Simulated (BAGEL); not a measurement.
# One shape, several levels: NaF (SMILES [F][Na])

Aim: a comparison of 6 runs (HF/def2-SVP, B3LYP/6-31G*, CASSCF(8,8)/6-31G, CIS/6-31G*, CASPT2(8,8)/6-31++G**, RI-MP2/aug-cc-pVDZ) of NaF. 

The results are computed with BAGEL 1.2.2.

**What is known from experiment.**

All values here are compiled ones from reference works and refer to the gas-phase monomer, not to the rock-salt crystal, where the Na–F distance is much longer, nor to the dimer Na₂F₂, which is also present in the vapour. They serve as general benchmarks rather than fine tests.

Structural measurements give the equilibrium Na–F distance, listed as 192.6 pm [2] and as 1.93 Å [1]; the second agrees with the first after rounding.

Vibrational spectroscopy gives a harmonic stretching wavenumber of 536 cm⁻¹ for the gas-phase molecule [7]. Another compilation has 536.1 cm⁻¹ and calls it the fundamental [2], but this too is most probably the harmonic constant. The distinction matters for a calculation, because anharmonicity places the fundamental of NaF below its harmonic wavenumber by roughly 7 cm⁻¹, far more than the last digit quoted.

Electrical measurements give the dipole moment, which is large, as expected for a strongly ionic molecule. The compiled magnitudes are 8.12 D [1] and 8.16 D [6], with a further entry of 27.22 × 10⁻³⁰ C m [2], which is equivalent to the higher of the two. The difference of 0.04 D, or about half a per cent, is probably not scatter: the lower value appears to refer to the equilibrium distance and the higher to the vibrational ground state.

Thermochemical data give the enthalpy of formation of the gas from the elements as −69.2 kcal/mol at 298.15 K [8]; this is an old compiled value. For the energy needed to break the bond, the tabulated figures are 113.9 kcal/mol [4], 114.5 kcal/mol [5] and 115 kcal/mol [3]. These three span 1.1 kcal/mol, or about one per cent of the bond energy.

Sources

[1] a printed reference work, on thermodynamic properties and molecular dipole moments tables
[2] a printed reference work, on ionic bonding in gas-phase alkali halide molecules
[3] a printed reference work, on lone pairs, electronegativity and diatomic bond energies
[4] a printed reference work, on bonding in heteronuclear diatomic molecules
[5] a printed reference work, on polar covalence and bond energies of gaseous halides
[6] a printed reference work, on bond lengths and dipole moments of small molecules
[7] a printed reference work, on vibrational frequencies versus valence and coordination number
[8] a printed reference work, on thermodynamic tables of gaseous halides and elements

This is context; the session makes no direct comparison.

## (1) The molecule

The species is NaF (2 atoms), meant as a singlet with charge 0. As SMILES, `[F][Na]`. Geometry: relaxed at PBE0-D4/def2-TZVP.

Bond lengths: F1–Na2 1.922 Å.

## (2) A single-point energy at HF/def2-SVP (run 1)

input.json reads:

```json
{ "bagel" : [

{
  "title" : "molecule",
  "basis" : "svp",
  "df_basis" : "qzvpp-jkfit",
  "angstrom" : false,
  "geometry" : [
    { "atom" : "F", "xyz" : [    -1.51952878,     0.45372324,    -0.79822032 ] },
    { "atom" : "Na", "xyz" : [     1.57527570,    -0.56748476,     0.80596819 ] }
  ]
},

{ "title" : "hf", "df" : false },

{ "title" : "print", "file" : "orbitals.molden", "orbitals" : true }

]}
```

On the command line:

```
$ BAGEL_NUM_THREADS=1 BAGEL input.json > input.out
```

Standard output:

```text
* using 1 threads per process

  ===============================================================
  ===============================================================

  *** Geometry ***

  { "atom" : "F", "xyz" : [     -1.519529,      0.453723,     -0.798220 ] },
  { "atom" : "Na", "xyz" : [      1.575276,     -0.567485,      0.805968 ] },

  Number of auxiliary basis functions:      189

  Since a DF basis is specified, we compute 2- and 3-index integrals:
    o Being stored without compression. Storage requirement is 0.001 GB

  Number of basis functions:       29
  Number of electrons      :       20

    * METHOD: MOLECULE                             0.03

  *** RHF ***

  === Nuclear Repulsion ===
    27.2549435671

      * DIIS with orbital gradients will be used.

  === RHF iteration (svp) ===
      0       -261.00040262          0.04616054           0.01
      1       -261.08826305          0.03541953           0.01
      2       -261.17863812          0.00086520           0.01
      3       -261.17872454          0.00017574           0.01
      4       -261.17873029          0.00002902           0.01
      5       -261.17873052          0.00000566           0.01
      6       -261.17873053          0.00000071           0.01
      7       -261.17873053          0.00000015           0.01
      8       -261.17873053          0.00000004           0.01
      9       -261.17873053          0.00000001           0.01
     10       -261.17873053          0.00000000           0.01
    * SCF iteration converged.

    * Permanent dipole moment:
           (   -2.738572,     0.903660,    -1.419536) a.u.

    * METHOD: HF                                   0.18

    * METHOD: PRINT                                0.00

  ===============================================================
```

Wall time 0.64 s (1 thread of AMD EPYC 9R14 (Zen 4), shared host); peak memory 0.079 GiB.

## (3) The energy at B3LYP/6-31G(d) (density fitting with qzvpp-jkfit, spherical functions) (run 2)

input.json reads:

```json
{ "bagel": [

{
  "title": "molecule",
  "basis": "6-31gs.json",
  "df_basis": "qzvpp-jkfit",
  "angstrom": false,
  "geometry": [
    { "atom": "F", "xyz": [    -1.51952878,     0.45372324,    -0.79822032 ] },
    { "atom": "Na", "xyz": [     1.57527570,    -0.56748476,     0.80596819 ] }
  ]
},

{
  "title": "ks",
  "xc_func": "b3lyp"
},

{
  "title": "print",
  "file": "orbitals.molden",
  "orbitals": true
}

]}
```

The basis set 6-31G* is read from a file made from the Basis Set Exchange's data (not shown).

On the command line:

```
$ BAGEL_NUM_THREADS=1 BAGEL input.json > input.out
```

Standard output:

```text
* using 1 threads per process

  ===============================================================
  ===============================================================

  *** Geometry ***

  { "atom" : "F", "xyz" : [     -1.519529,      0.453723,     -0.798220 ] },
  { "atom" : "Na", "xyz" : [      1.575276,     -0.567485,      0.805968 ] },

  Number of auxiliary basis functions:      189

  Since a DF basis is specified, we compute 2- and 3-index integrals:
    o Being stored without compression. Storage requirement is 0.002 GB

  Number of basis functions:       32
  Number of electrons      :       20

    * METHOD: MOLECULE                             0.03

  *** Kohn-Sham DFT ***

    * Removing 1763 points whose weight is below 1.00e-10
    * Grid points: 28049

  === Nuclear Repulsion ===
    27.2549435671

       - DIIS with orbital gradients will be used.

  === KS iteration (b3lyp / 6-31gs.json) ===
      0       -255.60113749          0.15901142           0.05
      1       -243.31495148          0.24586622           0.03
      2       -229.73251098          0.33587835           0.03
      3       -260.14028435          0.12898472           0.03
      4       -262.12497904          0.01127317           0.03
      5       -262.15612325          0.00072773           0.03
      6       -262.15623174          0.00057421           0.03
      7       -262.15625119          0.00028355           0.03
      8       -262.15625647          0.00010704           0.03
      9       -262.15625735          0.00000173           0.03
     10       -262.15625735          0.00000017           0.03
     11       -262.15625735          0.00000002           0.03
     12       -262.15625735          0.00000000           0.03
    * SCF iteration converged.

    * Permanent dipole moment:
           (   -2.360335,     0.778851,    -1.223478) a.u.

    * METHOD: KS                                   0.47

    * METHOD: PRINT                                0.01

  ===============================================================
```

It took 0.87 s on 1 thread of AMD EPYC 9R14 (Zen 4), shared host; peak memory 0.079 GiB.

Runs 3 to 5 aren't shown in full; the table further down has their settings and results.

## (4) Energy and forces at RI-MP2/aug-cc-pVDZ (density fitting with qzvpp-jkfit) (run 6)

input.json reads:

```json
{ "bagel" : [

{
  "title" : "molecule",
  "basis" : "aug-cc-pvdz.json",
  "df_basis" : "qzvpp-jkfit",
  "angstrom" : true,
  "geometry" : [
    { "atom" : "F", "xyz" : [   -0.804100,    0.240100,   -0.422400 ] },
    { "atom" : "Na", "xyz" : [    0.833600,   -0.300300,    0.426500 ] }
  ]
},
{
  "title" : "force",
  "method" : [
    {
      "title" : "mp2",
      "ncore" : 2
    }
  ]
}

]}
```

The basis set aug-cc-pVDZ is read from a file made from the Basis Set Exchange's data (not shown).

On the command line:

```
$ BAGEL_NUM_THREADS=1 BAGEL input.json > input.out
```

Standard output:

```text
* using 1 threads per process

  ===============================================================
  ===============================================================

  *** Geometry ***

  { "atom" : "F", "xyz" : [     -1.519529,      0.453723,     -0.798220 ] },
  { "atom" : "Na", "xyz" : [      1.575276,     -0.567485,      0.805968 ] },

  Number of auxiliary basis functions:      189

  Since a DF basis is specified, we compute 2- and 3-index integrals:
    o Being stored without compression. Storage requirement is 0.004 GB

  Number of basis functions:       50
  Number of electrons      :       20

    * METHOD: MOLECULE                             0.04

  The gradients will be computed analytically.

  *** RHF ***

  === Nuclear Repulsion ===
    27.2549436056

      * DIIS with orbital gradients will be used.

  === RHF iteration (aug-cc-pvdz.json) ===
      0       -261.10627284          0.02876017           0.00
      1       -261.17438704          0.02979058           0.01
      2       -261.34131473          0.00146874           0.01
      3       -261.34185786          0.00020076           0.01
      4       -261.34187001          0.00002280           0.01
      5       -261.34187024          0.00000471           0.01
      6       -261.34187025          0.00000131           0.01
      7       -261.34187025          0.00000033           0.01
      8       -261.34187025          0.00000006           0.01
      9       -261.34187025          0.00000002           0.01
     10       -261.34187025          0.00000001           0.01
    * SCF iteration converged.

    * Permanent dipole moment:
           (   -2.856420,     0.942547,    -1.480622) a.u.

  === DF-MP2 calculation ===

    * freezing 2 orbitals

      MP2 correlation energy:   -0.2339924873

    * Permanent dipole moment: MP2 unrelaxed
           (   -2.850372,     0.940551,    -1.477487) a.u.

  === Z-vector iteration ===

      0     0.00091387547837           0.00
      1     0.00007411264014           0.00
      2     0.00001109074738           0.00
      3     0.00000188133665           0.00
      4     0.00000036381806           0.00
      5     0.00000008791197           0.00
      6     0.00000002075357           0.00
      7     0.00000000343644           0.00

    * Permanent dipole moment: MP2 relaxed
           (   -2.814942,     0.928860,    -1.459122) a.u.

  * Nuclear energy gradient

    o Atom   0
        x          0.0052585775
        y         -0.0017351989
        z          0.0027257779
    o Atom   1
        x         -0.0052585775
        y          0.0017351989
        z         -0.0027257779

    * METHOD: FORCE                                0.32

  ===============================================================
```

Wall time 0.73 s (1 thread of AMD EPYC 9R14 (Zen 4), shared host); peak memory 0.079 GiB.

## (5) Overview of the runs

```csv
run,level,integral approximation,iteration cap,energy (Eh),wall time
1,HF/def2-SVP,none,–,-261.178731,0.64 s
2,"B3LYP/6-31G* (density fitting with qzvpp-jkfit, spherical functions)",qzvpp-jkfit,–,-262.156257,0.87 s
3,"CASSCF(8,8)/6-31G (density fitting with svp-jkfit)",svp-jkfit,200,-261.419686,1.3 s
4,"CIS/6-31G* (density fitting with AutoAux, spherical functions)",AutoAux,30,-261.300412,0.51 s
5,"CASPT2(8,8)/6-31++G** (density fitting with svp-jkfit, spherical functions)",svp-jkfit,200,-261.520490,3.3 s
6,RI-MP2/aug-cc-pVDZ (density fitting with qzvpp-jkfit),qzvpp-jkfit,–,-261.575863,0.73 s
```

## (6) Summary of results

| quantity | value |
| --- | --- |
| run 6: total energy | -261.57586 Eh |
| run 6: dipole moment (of the density that the program reports) | 8.40 D |
| run 6: correlation energy (2 core orbitals frozen) | -234.0 mEh |
| run 6: largest force on an atom | 0.317 eV/Å |

What this shows: Over runs 1, 2, 6 the dipole moment (its size) runs from 7.04 D (B3LYP/6-31G*) to 8.40 D (RI-MP2/aug-cc-pVDZ). The two ends differ in method and basis. All runs together took 7.4 s, the longest 3.3 s.
